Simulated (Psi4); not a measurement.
# CAM-B3LYP/cc-pVTZ (ints tolerance 1e-12, sweep point 6) run of GeO (SMILES [O]=[Ge])

Aim: the vertical singlet–triplet gap of GeO at CAM-B3LYP/cc-pVTZ (ints tolerance 1e-12, sweep point 6), from 2 runs. 

The results are computed with Psi4 1.11.

4 further runs of the same task are left out: 4 set aside as unsound or not needed.

**Experimental background.**

Germanium monoxide is a closed-shell diatomic with ten valence electrons, isovalent with CO and SiO, and it has a short, strong and polar multiple bond.

The equilibrium Ge–O distance in the X ¹Σ⁺ ground state, compiled from spectroscopy, is 1.625 Å [2]. Two other reference works give 1.651 Å [3] and 1.650 Å [4] for the gaseous molecule. These are old values, too long by about 0.03 Å, and the shorter distance is the one to set beside a computed equilibrium geometry.

The harmonic wavenumber ωₑ of the ground state is 986.49 cm⁻¹, also a compiled spectroscopic value [2]. The observed stretching fundamental of ⁷⁴Ge¹⁶O in an inert gas matrix is 973 cm⁻¹ [5]. The two are different quantities: anharmonicity lowers the fundamental by roughly 9 cm⁻¹, and the matrix can shift it further. A harmonic calculation therefore belongs beside ωₑ.

For the strength of the bond, reference works give 669 kJ/mol [6] and, in an older compilation, a dissociation energy of 6.89 eV [7]; on a common scale they differ by about 4 kJ/mol. Both are somewhat higher than the later accepted value of roughly 660 kJ/mol. The polarity of the bond appears in a total dipole moment of 3.282 D for the gaseous molecule [1].

The compiled standard entropy of the gas, 219.91 J/(mol K) [8], is an old value, lower than later tables by about 4 J/(mol K).

Sources

[1] a printed reference work, on electric dipole moments of small molecules
[2] a printed reference work, on spectroscopic constants of ground-state diatomic molecules
[3] a printed reference work, on bond energies and lengths of gaseous monoxides
[4] a printed reference work, on bond properties of heteronuclear diatomic molecules
[5] a printed reference work, on vibrational frequencies of diatomic molecules and radicals
[6] a printed reference work, on melting points, boiling points and bond dissociation energies
[7] a printed reference work, on electron affinities and diatomic molecule dissociation energies
[8] a printed reference work, on germanium electrode potentials and thermodynamic data

This is context; the session makes no direct comparison.

### 1 The molecule

The species is GeO (2 atoms), meant as a singlet with charge 0. SMILES: `[O]=[Ge]`. Geometry: a GFN2-xTB relaxation, a rough one for these elements and not checked as a minimum.

Bond lengths: O1–Ge2 1.576 Å.

### 2 The energy at CAM-B3LYP/cc-pVTZ (ints tolerance 1e-12, sweep point 6)

The input, calc.dat:

```
memory 1600 MB

molecule system {
  0 1
  O      0.00000000     0.00000000     0.00000000
  Ge     0.00000000     0.00000000     2.97913434
  units au
  symmetry c1
}

set globals {
  basis                cc-pVTZ
  puream               true
  scf_type             direct
  dft_radial_points    99
  dft_spherical_points 590
  ints_tolerance       1e-12
  maxiter              60
}

e = energy("cam-b3lyp")
```

On the command line:

```
$ psi4 -i calc.dat -o calc.out -n 1
```

calc.out:

```text
[...]
  Running in c1 symmetry.
[...]
  Nuclear repulsion =   85.931002359564630
[...]
  Multiplicity = 1
[...]
  Nalpha       = 20
  Nbeta        = 20
[...]
    Number of basis functions: 73
[...]
   @DF-RKS iter   1: -2151.49716487384330   -2.90916e+00   2.61492e-02 DIIS/ADIIS
[...]
   @RKS iter  10: -2152.39423921456591   -5.19481e-08   6.38253e-07 DIIS
[...]
    Orbital Energies [Eh]
    ---------------------
    Doubly Occupied:
       1A   -398.832780     2A    -49.870986     3A    -44.394267
       4A    -44.394267     5A    -44.389836     6A    -19.184798
       7A     -6.312285     8A     -4.487535     9A     -4.487535
      10A     -4.476508    11A     -1.318356    12A     -1.312641
      13A     -1.312641    14A     -1.304651    15A     -1.304651
      16A     -0.998186    17A     -0.524587    18A     -0.386215
      19A     -0.386215    20A     -0.362934
[...]
  @RKS Final Energy: -2152.39423921456591
   => Energetics <=
    Nuclear Repulsion Energy =             85.9310023595646300
    One-Electron Energy =               -3169.5099952130908605
    Two-Electron Energy =                 999.3616560256218690
    DFT Exchange-Correlation Energy =     -68.1769023866611548
    Empirical Dispersion Energy =           0.0000000000000000
    VV10 Nonlocal Energy =                  0.0000000000000000
    Total Energy =                      -2152.3942392145659142
[...]
 Multipole Moments:
 ------------------------------------------------------------------------------------
     Multipole            Electronic (a.u.)      Nuclear  (a.u.)        Total (a.u.)
 ------------------------------------------------------------------------------------
 L = 1.  Multiply by 2.5417464519 to convert [e a0] to [Debye]
 Dipole X            :         -0.0000000            0.0000000           -0.0000000
 Dipole Y            :          0.0000000            0.0000000            0.0000000
 Dipole Z            :          3.8777028           -2.6350897            1.2426131
 Magnitude           :                                                    1.2426131
[...]
```

Wall time 30 s (1 thread of Intel Xeon 6975P-C (Granite Rapids), shared host); peak memory 0.85 GiB.

### 3 The triplet at the same level

The input, calc.in:

```
memory 1600 MB

molecule geom {
  0 3
  O      0.00000000     0.00000000     0.00000000
  Ge     0.00000000     0.00000000     2.97913434
  units au
  symmetry c1
}

set {
  basis cc-pVTZ
  reference uks
  puream true
  scf_type direct
  dft_radial_points 99
  dft_spherical_points 590
  ints_tolerance 1e-12
  maxiter 100
}

energy_value, wavefunction = energy("cam-b3lyp", return_wfn=True)
print_variables()
```

On the command line:

```
$ psi4 -n 1 calc.in calc.out
```

calc.out:

```text
[...]
  Running in c1 symmetry.
[...]
  Nuclear repulsion =   85.931002359564630
[...]
  Multiplicity = 3
[...]
  Nalpha       = 21
  Nbeta        = 19
[...]
    Number of basis functions: 73
[...]
   @DF-UKS iter   1: -2151.31930954684412   -2.73131e+00   2.63180e-02 ADIIS/DIIS
[...]
   @UKS iter  12: -2152.24399625857041   -4.43024e-08   4.99305e-07 DIIS
[...]
   @S^2 Observed:                2.009910474E+00
[...]
    Orbital Energies [Eh]
    ---------------------
    Alpha Occupied:
       1A   -398.853928     2A    -49.890681     3A    -44.414312
       4A    -44.412434     5A    -44.412250     6A    -19.239517
       7A     -6.333212     8A     -4.508834     9A     -4.505941
      10A     -4.500445    11A     -1.350824    12A     -1.332484
      13A     -1.327106    14A     -1.326405    15A     -1.325485
      16A     -1.058796    17A     -0.587818    18A     -0.443860
      19A     -0.433874    20A     -0.431518    21A     -0.210970
    Alpha Virtual:
      22A     -0.050331    23A      0.064845    24A      0.159120
      25A      0.216987    26A      0.218867    27A      0.264133
[...]
  @UKS Final Energy: -2152.24399625857041
   => Energetics <=
    Nuclear Repulsion Energy =             85.9310023595646300
    One-Electron Energy =               -3168.4291111990723948
    Two-Electron Energy =                 998.4195758925653763
    DFT Exchange-Correlation Energy =     -68.1654633116276187
    Empirical Dispersion Energy =           0.0000000000000000
    VV10 Nonlocal Energy =                  0.0000000000000000
    Total Energy =                      -2152.2439962585704052
[...]
 Multipole Moments:
 ------------------------------------------------------------------------------------
     Multipole            Electronic (a.u.)      Nuclear  (a.u.)        Total (a.u.)
 ------------------------------------------------------------------------------------
 L = 1.  Multiply by 2.5417464519 to convert [e a0] to [Debye]
 Dipole X            :          0.0000000            0.0000000            0.0000000
 Dipole Y            :         -0.0000000            0.0000000           -0.0000000
 Dipole Z            :          3.5245733           -2.6350897            0.8894836
 Magnitude           :                                                    0.8894836
[...]
```

It took 34 s on 1 thread of Intel Xeon 6975P-C (Granite Rapids), shared host; peak memory 0.86 GiB.

### 4 Results

Level: CAM-B3LYP/cc-pVTZ (ints tolerance 1e-12, sweep point 6).

| quantity | value |
| --- | --- |
| singlet: total energy | -2152.39424 Eh |
| singlet: dipole moment | 3.16 D |
| singlet: HOMO energy | -9.88 eV |
| singlet: LUMO energy | -0.84 eV |
| singlet: HOMO–LUMO gap | 9.04 eV |
| triplet: total energy | -2152.24400 Eh |
| triplet: dipole moment | 2.26 D |
| triplet: HOMO energy (highest over α and β) | -5.74 eV |
| triplet: LUMO energy (lowest over α and β) | -4.90 eV |
| triplet: ⟨S²⟩ | 2.010 |
| vertical energy of the triplet above the singlet | 4.088 eV |

In words: At this shape the triplet lies 4.09 eV (394 kJ/mol) above the singlet.
